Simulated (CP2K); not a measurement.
**CH2 (SMILES [CH2]): AM1**

Aim: the vertical ionisation energy of CH2 at AM1, from 2 runs. The job is set up through an ASE script.

Program for the calculation: CP2K 2026.2.

4 further runs of the same task are left out: 4 set aside as unsound or not needed.

**Experimental background.**

Methylene has a triplet ground state, ³B₁, and a low-lying singlet, ¹A₁, which must be kept apart in any comparison. Compiled gas-phase enthalpies of formation are 392.9 kJ/mol at 0 K and 392 kJ/mol at 298 K [2], with a further standard value of 390.4 kJ/mol [3]. They fit the triplet, since the singlet lies roughly 40 kJ/mol higher. An old compiled value, 92.25 ± 1 kcal/mol at 0 K [1], is about 7 kJ/mol below the other 0 K value, a gap wider than its own uncertainty, and is doubtful. In a calculation that goes through atomisation, zero-point motion matters most: it makes the 0 K atomisation energy roughly 45 kJ/mol smaller than the static one. ZEKE photoelectron spectroscopy of the gas-phase radical gives an adiabatic ionisation energy of 10.3864 ± 0.0004 eV from the triplet ground state [5]. A compiled first ionisation energy of 10.396 eV [6] is higher by about 0.01 eV, far more than the ZEKE uncertainty. The compiled electron affinity is 0.652 ± 0.006 eV [4].

The compiled C–H length in the triplet is 1.078 Å [9] or, in an older value, 1.08 Å [8]; another compilation gives 1.085 Å for methylene without naming the state [7], which is somewhat too long for the triplet and should not be preferred. In the singlet the bond is longer, 1.111 Å [9]. The H–C–H angle separates the two states far more clearly. A spectroscopic value of 136° [10] fits the triplet, though it is an older figure and later work gives about 134°. For the singlet the compiled angles are 102.4° [8] and 103.2° [11]; the second is an old value, and later work supports the first. The triplet bends easily towards linearity, so vibrational averaging opens its angle beyond the equilibrium one. These compiled geometries serve to identify the state rather than as fine tests of a method.

Sources

[1] a printed reference work, on enthalpies of formation of small gas molecules
[2] a printed reference work, on gas-phase heats of formation of small molecules
[3] a printed reference work, on standard thermodynamic properties of chemical substances
[4] a printed reference work, on electron affinities of molecules and radicals
[5] a printed reference work, on photoelectron spectroscopy and thermochemistry of reactive organic molecules
[6] a printed reference work, on gas-phase proton affinities and ionisation energies
[7] a printed reference work, on fitting interatomic potentials for hydrocarbons
[8] a printed reference work, on diatomics-in-molecules potential energy surfaces of small hydrides
[9] a printed reference work, on equilibrium geometries of small main-group molecules
[10] a printed reference work, on molecular orbital theory and small molecule structures
[11] a printed reference work, on semiempirical molecular orbital calculations of molecular geometries

The runs below aren't set against these values.

## 1. The structure to begin with

The species is CH2 (3 atoms), meant as a triplet with charge 0. SMILES: `[CH2]`. Geometry: relaxed at GFN2-xTB.

Bond lengths: C1–H2 1.062 Å, C1–H3 1.062 Å. Angles: H2–C1–H3 135.1°.

## 2. Energy and gradient at AM1

job.py

```python
import numpy as np
from ase import Atoms
from ase.calculators.cp2k import CP2K

atoms = Atoms(['C', 'H', 'H'],
              positions=[(0.161210, -0.206190, 0.067950),
                         (0.548430, 0.731710, 0.380840),
                         (-0.709640, -0.525520, -0.448790)])
atoms.set_cell([17.3, 17.3, 16.8])
atoms.center()
inp = """
&FORCE_EVAL
 METHOD QS
 &DFT
  CHARGE 0
  MULTIPLICITY 3
  SPIN_POLARIZED T
  &QS
   METHOD AM1
   EPS_DEFAULT 1.0E-10
   &SE
    &COULOMB
     CUTOFF [angstrom] 50
     RC_RANGE [angstrom] 0
    &END COULOMB
    &EXCHANGE
     CUTOFF [angstrom] 50
     RC_RANGE [angstrom] 0
    &END EXCHANGE
   &END SE
  &END QS
  &POISSON
   PERIODIC NONE
   POISSON_SOLVER ANALYTIC
  &END POISSON
  &SCF
   SCF_GUESS ATOMIC
   EPS_SCF 1.0E-06
   MAX_SCF 150
   ADDED_MOS 2
   &DIAGONALIZATION
    ALGORITHM STANDARD
   &END DIAGONALIZATION
   &MIXING
    METHOD DIRECT_P_MIXING
    ALPHA 0.4
   &END MIXING
  &END SCF
  &PRINT
   &MOMENTS
    PERIODIC F
    REFERENCE COM
    MAX_MOMENT 1
   &END MOMENTS
   &MO ON
    ENERGIES T
    OCCUPATION_NUMBERS T
    NDIGITS 6
    &EACH
     QS_SCF 0
    &END EACH
    ADD_LAST NUMERIC
   &END MO
   &HIRSHFELD OFF
   &END HIRSHFELD
  &END PRINT
 &END DFT
 &SUBSYS
 &END SUBSYS
&END FORCE_EVAL
"""
calculator = CP2K(command="cp2k.psmp -s", label="mol", inp=inp, basis_set=None, basis_set_file=None, potential_file=None, pseudo_potential=None, xc=None, cutoff=None, max_scf=None, charge=None, uks=False,
            force_eval_method=None, print_level="LOW", poisson_solver=None, stress_tensor=False)
atoms.calc = calculator
e = atoms.get_potential_energy()
f = atoms.get_forces()
print(f"energy = {e:.6f} eV")
print("forces (eV/angstrom):")
for s, v in zip(atoms.get_chemical_symbols(), f):
    print(f"{s:2s} {v[0]:10.5f} {v[1]:10.5f} {v[2]:10.5f}")
```

On the command line:

```
$ OMP_NUM_THREADS=1 python job.py
```

Standard output:

```text
energy = -152.129976 eV
forces (eV/angstrom):
C    -0.37372    0.48090   -0.15722
H     0.42343   -0.00459    0.23456
H    -0.04972   -0.47631   -0.07734
```

mol.out (excerpt; [...] marks lines left out):

```text
CP2K| version string:                                       CP2K version 2026.2
[...]
 GLOBAL| Method name                                                        CP2K
[...]
 GLOBAL| Run type                                                   ENERGY_FORCE
[...]
 *** WARNING in qs_kind_types.F:2264 :: Information provided in the input ***
 *** file regarding BASIS for KIND <C> will be ignored!                   ***
 *** WARNING in qs_kind_types.F:2264 :: Information provided in the input ***
 *** file regarding BASIS for KIND <H> will be ignored!                   ***
[...]
                             - Atoms:                                          3
[...]
                             - Spherical basis functions:                      6
[...]
 Number of electrons:                                                          4
[...]
     1 P_Mix/Diag. 0.40E+00    0.0     0.41263002        -3.9594845583 -3.96E+00
[...]
    15 DIIS/Diag.  0.19E-06    0.0     0.00000016        -5.5906739778 -2.43E-12
  *** SCF run converged in    15 steps ***
  Core-core repulsion energy [eV]:                             88.77541538378016
  Core Hamiltonian energy [eV]:                              -229.36543503117309
  Two-electron integral energy [eV]:                          -23.07991196005050
  Electronic energy [eV]:                                    -240.90539101119836
  Total energy [eV]:                                         -152.12997562741819
  Atomic reference energy [eV]:                               155.53785194648319
  Heat of formation [kcal/mol]:                                78.58750108746761
[...]
 SE_DIPOLE| Moment [Debye]          0.46793654      -0.59845073       0.19724013
 SE_DIPOLE| Derivative [a.u.]       0.00000000       0.00000000       0.00000000
 ENERGY| Total FORCE_EVAL ( QS ) energy [hartree]             -5.590673977823707
[...]
```

Wall time 2 s (1 thread of Intel Xeon Platinum 8488C (Sapphire Rapids), shared host); peak memory 0.19 GiB.

## 3. The doublet cation, same level

calc.py

```python
import numpy as np
from ase import Atoms
from ase.calculators.cp2k import CP2K

atoms = Atoms(['C', 'H', 'H'],
              positions=[(0.161210, -0.206190, 0.067950),
                         (0.548430, 0.731710, 0.380840),
                         (-0.709640, -0.525520, -0.448790)])
atoms.set_cell([17.3, 17.3, 16.8])
atoms.center()
cp2k_input = """
&FORCE_EVAL
  METHOD Quickstep
  &DFT
    CHARGE 1
    MULTIPLICITY 2
    LSD T
    # Quickstep
    &QS
      METHOD AM1
      EPS_DEFAULT 1.0E-10
      &SE
        &COULOMB
          CUTOFF [angstrom] 50
          RC_RANGE [angstrom] 0
        &END COULOMB
        &EXCHANGE
          CUTOFF [angstrom] 50
          RC_RANGE [angstrom] 0
        &END EXCHANGE
      &END SE
    &END QS
    &POISSON
      PERIODIC NONE
      POISSON_SOLVER ANALYTIC
    &END POISSON
    # self-consistent field
    &SCF
      SCF_GUESS ATOMIC
      EPS_SCF 1.0E-06
      MAX_SCF 80
      ADDED_MOS 2
      &DIAGONALIZATION
        ALGORITHM STANDARD
      &END DIAGONALIZATION
      &MIXING
        METHOD DIRECT_P_MIXING
        ALPHA 0.4
      &END MIXING
    &END SCF
    &PRINT
      &MOMENTS
        PERIODIC F
        REFERENCE COM
        MAX_MOMENT 1
      &END MOMENTS
      &MO ON
        ENERGIES T
        OCCUPATION_NUMBERS T
        NDIGITS 6
        &EACH
          QS_SCF 0
        &END EACH
        ADD_LAST NUMERIC
      &END MO
      &HIRSHFELD OFF
      &END HIRSHFELD
    &END PRINT
  &END DFT
  # structure
  &SUBSYS
  &END SUBSYS
&END FORCE_EVAL
"""
calc = CP2K(command="cp2k.psmp -s", label="mol", inp=cp2k_input, basis_set=None, basis_set_file=None, potential_file=None, pseudo_potential=None, xc=None, cutoff=None, max_scf=None, charge=None, uks=False,
            force_eval_method=None, print_level="LOW", poisson_solver=None, stress_tensor=False)
atoms.calc = calc
e = atoms.get_potential_energy()
f = atoms.get_forces()
print(f"energy = {e:.6f} eV")
print("forces (eV/angstrom):")
for s, v in zip(atoms.get_chemical_symbols(), f):
    print(f"{s:2s} {v[0]:10.5f} {v[1]:10.5f} {v[2]:10.5f}")
```

On the command line:

```
$ OMP_NUM_THREADS=1 python calc.py
```

Standard output:

```text
energy = -142.022684 eV
forces (eV/angstrom):
C    -0.13790    0.17927   -0.05782
H     0.93812    0.77840    0.60202
H    -0.80022   -0.95766   -0.54420
```

mol.out (excerpt; [...] marks lines left out):

```text
CP2K| version string:                                       CP2K version 2026.2
[...]
 GLOBAL| Method name                                                        CP2K
[...]
 GLOBAL| Run type                                                   ENERGY_FORCE
[...]
 *** WARNING in qs_kind_types.F:2264 :: Information provided in the input ***
 *** file regarding BASIS for KIND <C> will be ignored!                   ***
 *** WARNING in qs_kind_types.F:2264 :: Information provided in the input ***
 *** file regarding BASIS for KIND <H> will be ignored!                   ***
[...]
                             - Atoms:                                          3
[...]
                             - Spherical basis functions:                      6
[...]
 Number of electrons:                                                          3
[...]
     1 P_Mix/Diag. 0.40E+00    0.0     0.39520138        -3.5487436068 -3.55E+00
[...]
    15 DIIS/Diag.  0.21E-06    0.0     0.00000013        -5.2192378217 -1.37E-11
  *** SCF run converged in    15 steps ***
  Core-core repulsion energy [eV]:                             88.77541538378016
  Core Hamiltonian energy [eV]:                              -194.94659361373323
  Two-electron integral energy [eV]:                          -71.70301115247238
  Electronic energy [eV]:                                    -230.79809918996941
  Total energy [eV]:                                         -142.02268380618926
  Atomic reference energy [eV]:                               155.53785194648319
  Heat of formation [kcal/mol]:                               311.66720604874001
[...]
 SE_DIPOLE| Moment [Debye]          0.46988683      -0.60103662       0.19805262
 SE_DIPOLE| Derivative [a.u.]       0.00000000       0.00000000       0.00000000
 ENERGY| Total FORCE_EVAL ( QS ) energy [hartree]             -5.219237821746249
[...]
```

Run time: 1.7 s. Hardware: 1 thread of Intel Xeon Platinum 8488C (Sapphire Rapids), shared host; peak memory 0.19 GiB.

## 4. What came out

At AM1:

| quantity | value |
| --- | --- |
| triplet CH2: total energy | -5.59067 Eh |
| triplet CH2: dipole moment | 0.78 D |
| triplet CH2: HOMO energy (highest over α and β) | -10.26 eV |
| triplet CH2: LUMO energy (lowest over α and β) | 1.41 eV |
| triplet CH2: heat of formation | 78.6 kcal/mol |
| doublet cation: total energy | -5.21924 Eh |
| doublet cation: HOMO energy (highest over α and β) | -19.88 eV |
| doublet cation: LUMO energy (lowest over α and β) | -9.96 eV |
| doublet cation: heat of formation | 311.7 kcal/mol |
| vertical ionisation energy (to the doublet cation) | 10.107 eV |

**Reading.** The vertical ionisation energy comes to 10.11 eV (233 kcal/mol).
